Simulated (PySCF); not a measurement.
# H2Te (hydrogen telluride): PW91-D3(BJ)/def2-mTZVPP (core potential)

Aim: the energy difference between two shapes of H2Te (hydrogen telluride) at PW91-D3(BJ)/def2-mTZVPP (core potential), from 2 runs. Input form: a Python script.

Program for the calculation: PySCF 2.14.0.

6 further runs of the same task are left out: 4 for a known fault of the program, 2 that didn't finish.

**What is known from experiment.**

Hydrogen telluride, H₂Te: measured properties of the free molecule

Q: How long is the Te–H bond?
A: Reference works give 1.653 Å for the gas, an r₀ value for the ground state from infrared spectroscopy [1], and 1.658 Å [5]. A third compiled figure, 169 pm [6], is old and too long; the usual length is about 1.66 Å. The two shorter values suit a general check of a computed geometry, but their 0.005 Å difference is not a fine test.

Q: What is the H–Te–H angle?
A: It is close to a right angle. Compiled values for the gas are 90.3° [2] and, for the r₀ structure, 90.2° [4]. An older value of 89.5 ± 1° [3] covers both within its uncertainty.

Q: What are the rotational constants?
A: For the ground vibrational level, a reference work lists A₀ = 6.248, B₀ = 6.097 and C₀ = 3.036 cm⁻¹ [4]. A₀ and B₀ differ by only 0.151 cm⁻¹, so the molecule is close to an oblate symmetric top.

Q: Where does the bending vibration lie?
A: The compiled value for ν₂ in the electronic ground state, X ¹A₁, is 860.79 cm⁻¹, from infrared spectroscopy of the gas [1]. This is an observed, anharmonic frequency; a calculated harmonic one should lie higher, by roughly 2 %.

Q: How much energy removes the first electron?
A: The first ionisation potential is 9.138 eV, a reference-work value taken from the limit of a Rydberg series in the ultraviolet absorption of the gas [1]. The matching calculated quantity is the energy difference between ion and molecule, not an orbital energy.

Sources

[1] a printed reference work, on molecular constants of electronic states of triatomic hydrides
[2] a printed reference work, on bond lengths and angles of gas-phase molecules
[3] a printed reference work, on bond angles and ionic crystal lattice energies
[4] a printed reference work, on rotational constants and geometry of small molecules
[5] a printed reference work, on equilibrium geometries of small hydride molecules
[6] a printed reference work, on bonding and hybridisation in main-group hydrides

The runs below aren't set against these values.

### 1 The structure to begin with

The species is H2Te (3 atoms), meant as a singlet with charge 0. SMILES: `[TeH2]`. Geometry: relaxed at PBE0-D4/def2-TZVP.

Bond lengths: Te1–H2 1.656 Å, Te1–H3 1.656 Å. Angles: H2–Te1–H3 90.4°.

### 2 The polarisability at PW91-D3(BJ)/def2-mTZVPP (core potential)

File job.py:

```python
# [TeH2]
import numpy
from pyscf import gto, dft
from pyscf.prop.polarizability import rks

mol = gto.M(
    atom='''
Te     0.579000    -0.464000     0.259000
H      0.251700     1.159200     0.266100
H     -0.841600    -0.760100    -0.538300
''',
    verbose=3,
    max_memory=1860,
    spin=0,
    basis='def2-mtzvpp',
    ecp={'Te': 'def2-svp'},
)

mf = dft.RKS(mol)
mf.xc = 'pw91'
mf.disp = 'd3bj'
mf.kernel()

e_tot = mf.e_tot
print(f'total energy: {e_tot:.8f} hartree')
pol = rks.Polarizability(mf)
alpha = pol.polarizability()
print('isotropic polarizability %.4f bohr^3' % (numpy.trace(alpha) / 3))
alpha_w = pol.polarizability_with_freq(freq=0.0428)
```

Command:

```
$ OMP_NUM_THREADS=1 python job.py
```

Log:

```text
converged SCF energy = -269.299690676072
total energy: -269.29969068 hartree
isotropic polarizability 32.6735 bohr^3
```

It took 52 s on 1 thread of Arm Neoverse V2, shared host; peak memory 0.22 GiB.

### 3 The distorted shape

File run.py:

```python
import numpy
from pyscf import gto, dft
from pyscf.prop.polarizability import rks

mol = gto.M(
    atom='''
Te       0.549725      -0.330458       0.473086
H        0.333746       1.236670       0.119885
H       -0.850551      -0.647756      -0.409259
''',
    ecp={'Te': 'def2-svp'},
    verbose=3,
    basis='def2-mtzvpp',
    max_memory=1860,
)

calc0 = dft.RKS(mol, xc='pw91')
calc0.disp = 'd3bj'
calc0.kernel()

e_final = calc0.e_tot
print('Final energy', e_final)
pol = rks.Polarizability(calc0)
alpha = pol.polarizability()
print('isotropic polarizability %.4f bohr^3' % (numpy.trace(alpha) / 3))
alpha_w = pol.polarizability_with_freq(freq=0.0428)
```

Command:

```
$ OMP_NUM_THREADS=1 python run.py
```

Log:

```text
converged SCF energy = -269.298890609975
Final energy -269.29889060997505
isotropic polarizability 32.6331 bohr^3
```

It took 46 s on 1 thread of Arm Neoverse V2, shared host; peak memory 0.22 GiB.

### 4 Results

Level: PW91-D3(BJ)/def2-mTZVPP (core potential).

| quantity | value |
| --- | --- |
| first shape: total energy | -269.29969 Eh |
| first shape: dipole moment | 0.23 D |
| first shape: HOMO energy | -5.50 eV |
| first shape: LUMO energy | -1.38 eV |
| first shape: HOMO–LUMO gap | 4.11 eV |
| first shape: dispersion energy | -1.25 kJ/mol |
| first shape: mean static polarisability | 32.7 bohr³ |
| first shape: mean polarisability at ω = 0.0428 Eh | 32.9 bohr³ |
| distorted shape: total energy | -269.29889 Eh |
| distorted shape: dipole moment | 0.21 D |
| distorted shape: HOMO energy | -5.50 eV |
| distorted shape: LUMO energy | -1.48 eV |
| distorted shape: HOMO–LUMO gap | 4.02 eV |
| distorted shape: dispersion energy | -1.25 kJ/mol |
| distorted shape: mean static polarisability | 32.6 bohr³ |
| distorted shape: mean polarisability at ω = 0.0428 Eh | 32.9 bohr³ |
| energy change with the atoms displaced | 0.022 eV |

**Reading.** With the atoms displaced the energy rises by 0.02 eV (2.1 kJ/mol). The first shape isn't relaxed at this level, so the change isn't measured from a minimum. Mulliken charges (first shape) run from -0.10 on Te1 to +0.05 on H2.
